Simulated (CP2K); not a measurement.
# NClO (nitrosyl chloride), step by step, part 2 of 2

CP2K 2026.2. Earlier steps stand in the parts before.

## Step 5: Energy and gradient at HF/TZVP-MOLOPT-PBE0-GTH (core potential, admm exchange PBEX, admm type ADMM2) (run 4)

qs.inp reads:

```
&GLOBAL
  PROJECT qs
  RUN_TYPE ENERGY_FORCE
  PRINT_LEVEL MEDIUM
&END GLOBAL

&FORCE_EVAL
  METHOD Quickstep
  &DFT
    BASIS_SET_FILE_NAME BASIS_MOLOPT_UZH
    BASIS_SET_FILE_NAME BASIS_ADMM_UZH
    POTENTIAL_FILE_NAME POTENTIAL_UZH
    ! Quickstep
    &QS
      METHOD GPW
      EPS_DEFAULT 1.0E-10
    &END QS
    ! real-space grids
    &MGRID
      CUTOFF 400
      REL_CUTOFF 50
      NGRIDS 4
    &END MGRID
    ! no periodic images
    &POISSON
      PERIODIC NONE
      POISSON_SOLVER WAVELET
    &END POISSON
    &SCF
      SCF_GUESS ATOMIC
      EPS_SCF 1.0E-06
      MAX_SCF 100
      ADDED_MOS 3
      &DIAGONALIZATION
        ALGORITHM STANDARD
      &END DIAGONALIZATION
      &MIXING
        METHOD DIRECT_P_MIXING
        ALPHA 0.4
      &END MIXING
    &END SCF
    &XC
      &XC_FUNCTIONAL NONE
      &END XC_FUNCTIONAL
      ! exact exchange
      &HF
        FRACTION 1
        &SCREENING
          EPS_SCHWARZ 1.0E-09
        &END SCREENING
        &MEMORY
          MAX_MEMORY 1750
        &END MEMORY
      &END HF
    &END XC
    &AUXILIARY_DENSITY_MATRIX_METHOD
      ADMM_TYPE ADMM2
      EXCH_CORRECTION_FUNC PBEX
    &END AUXILIARY_DENSITY_MATRIX_METHOD
    ! extra output
    &PRINT
      &MOMENTS
        PERIODIC F
        REFERENCE COM
        MAX_MOMENT 1
      &END MOMENTS
      &MO ON
        ENERGIES T
        OCCUPATION_NUMBERS T
        NDIGITS 6
        &EACH
          QS_SCF 0
        &END EACH
        ADD_LAST NUMERIC
      &END MO
      &HIRSHFELD OFF
      &END HIRSHFELD
    &END PRINT
  &END DFT
  &SUBSYS
    &CELL
      ABC 9.1 9.1 9.1
      PERIODIC NONE
    &END CELL
    &COORD
      O      5.576105     4.042495     5.045960
      N      4.628075     3.781275     4.496240
      Cl     3.523895     5.318725     4.054040
    &END COORD
    &KIND O
      BASIS_SET ORB TZVP-MOLOPT-PBE0-GTH-q6
      BASIS_SET AUX_FIT admm-tz2p-q6
      POTENTIAL GTH-PBE0-q6
    &END KIND
    &KIND N
      BASIS_SET ORB TZVP-MOLOPT-PBE0-GTH-q5
      BASIS_SET AUX_FIT admm-tz2p-q5
      POTENTIAL GTH-PBE0-q5
    &END KIND
    &KIND Cl
      BASIS_SET ORB TZVP-MOLOPT-PBE0-GTH-q7
      BASIS_SET AUX_FIT admm-tz2p-q7
      POTENTIAL GTH-PBE0-q7
    &END KIND
  &END SUBSYS
  ! extra output
  &PRINT
    &FORCES ON
    &END FORCES
  &END PRINT
&END FORCE_EVAL
```

Run with:

```bash
$ OMP_NUM_THREADS=2 cp2k.psmp -i qs.inp -o qs.out
```

The program printed:

```text
CP2K| version string:                                       CP2K version 2026.2
[...]
 GLOBAL| Method name                                                        CP2K
[...]
 GLOBAL| Run type                                                   ENERGY_FORCE
[...]
 DFT| Spin restricted Kohn-Sham (RKS) calculation                            RKS
 DFT| Multiplicity                                                             1
[...]
 DFT| Charge                                                                   0
[...]
 QS| Method:                                                                 GPW
[...]
 QS| Density cutoff [a.u.]:                                                200.0
[...]
 QS| Relative density cutoff [a.u.]:                                        25.0
[...]
                             - Atoms:                                          3
[...]
                             - Spherical basis functions:                     51
[...]
 Number of electrons:                                                         18
[...]
     1 P_Mix/Diag. 0.40E+00    3.7     1.58305163       -37.9092295993 -3.79E+01
[...]
    26 DIIS/Diag.  0.16E-06    1.4     0.00000069       -40.0516662455 -8.31E-13
  *** SCF run converged in    26 steps ***
[...]
  Overlap energy of the core charge distribution:               0.00000021511600
  Self energy of the core charge distribution:                -99.46097819919710
  Core Hamiltonian energy:                                     25.92033875448470
  Hartree energy:                                              41.40381471007166
  Exchange-correlation energy:                                 -0.13299758277150
  Hartree-Fock Exchange energy:                                -7.78184414318306
  Total energy:                                               -40.05166624547932
[...]
  Dipole moment [Debye]
    X=  0.1446473E+01 Y= -0.1493007E+01 Z=  0.6353268E+00  Total=      2.1737056
 ENERGY| Total FORCE_EVAL ( QS ) energy [hartree]            -40.051666245479488
 FORCES| Atomic forces [hartree/bohr]
 FORCES|   Atom     x               y               z               |f|
 FORCES|      1 -2.58146350E-02 -5.71767679E-03 -1.43657656E-02   3.00909028E-02
 FORCES|      2  2.12928871E-02  5.93993276E-03  1.22176869E-02   2.52575081E-02
 FORCES|      3  4.70687604E-03 -2.86506118E-03  2.28165796E-03   5.96399368E-03
 FORCES| Sum     1.85128179E-04 -2.64280521E-03  1.33579211E-04
 FORCES| Total atomic force                                       2.65264683E-03
[...]
```

Run time: 43 s. Hardware: 2 threads of Arm Neoverse V1, shared host; peak memory 1.1 GiB.

## Step 6: Overview of the runs

```
run  admm basis  energy (Eh)  dipole moment (D)  HOMO energy (eV)  LUMO energy (eV)  wall time
  1     admm-dz   -39.989101               2.10            -11.42             -0.31       37 s
  2    admm-dzp   -40.018803               2.18            -11.40             -0.01       36 s
  3    admm-tzp   -40.051102               2.19            -11.45              0.77       33 s
  4   admm-tz2p   -40.051666               2.17            -11.45              0.80       43 s
```

Convergence of the total energy of singlet NClO with the admm basis, against the last point:

```
admm basis  from the last (mEh)  wall time
   admm-dz              +62.565       37 s
  admm-dzp              +32.863       36 s
  admm-tzp               +0.564       33 s
 admm-tz2p               +0.000       43 s
```

Convergence of the dipole moment of singlet NClO with the admm basis, against the last point:

```
admm basis  from the last (D)  wall time
   admm-dz            -0.0772       37 s
  admm-dzp            +0.0035       36 s
  admm-tzp            +0.0185       33 s
 admm-tz2p            +0.0000       43 s
```

## Step 7: Outcome

This closing draws on all 2 parts.

| quantity | value |
| --- | --- |
| run 4, HF/TZVP-MOLOPT-PBE0-GTH: total energy | -40.05167 Eh |
| run 4, HF/TZVP-MOLOPT-PBE0-GTH: dipole moment | 2.17 D |
| run 4, HF/TZVP-MOLOPT-PBE0-GTH: HOMO energy | -11.45 eV |
| run 4, HF/TZVP-MOLOPT-PBE0-GTH: LUMO energy | 0.80 eV |
| run 4, HF/TZVP-MOLOPT-PBE0-GTH: HOMO–LUMO gap | 12.25 eV |
| run 4, HF/TZVP-MOLOPT-PBE0-GTH: largest force on an atom | 1.547 eV/Å |

For the total energy of singlet NClO to stay within 10 mEh of the last point, admm-tzp is the first point of the series from which all later ones do (33 s against 43 s). For the total energy of singlet NClO to stay within 2 mEh of the last point, admm-tzp is the first point of the series from which all later ones do (33 s against 43 s). For the dipole moment of singlet NClO to stay within 0.05 D of the last point, admm-dzp is the first point of the series from which all later ones do (36 s against 43 s). Over the runs the total energy spans 1.702 eV. All runs together took 2.5 min, the longest 43 s.
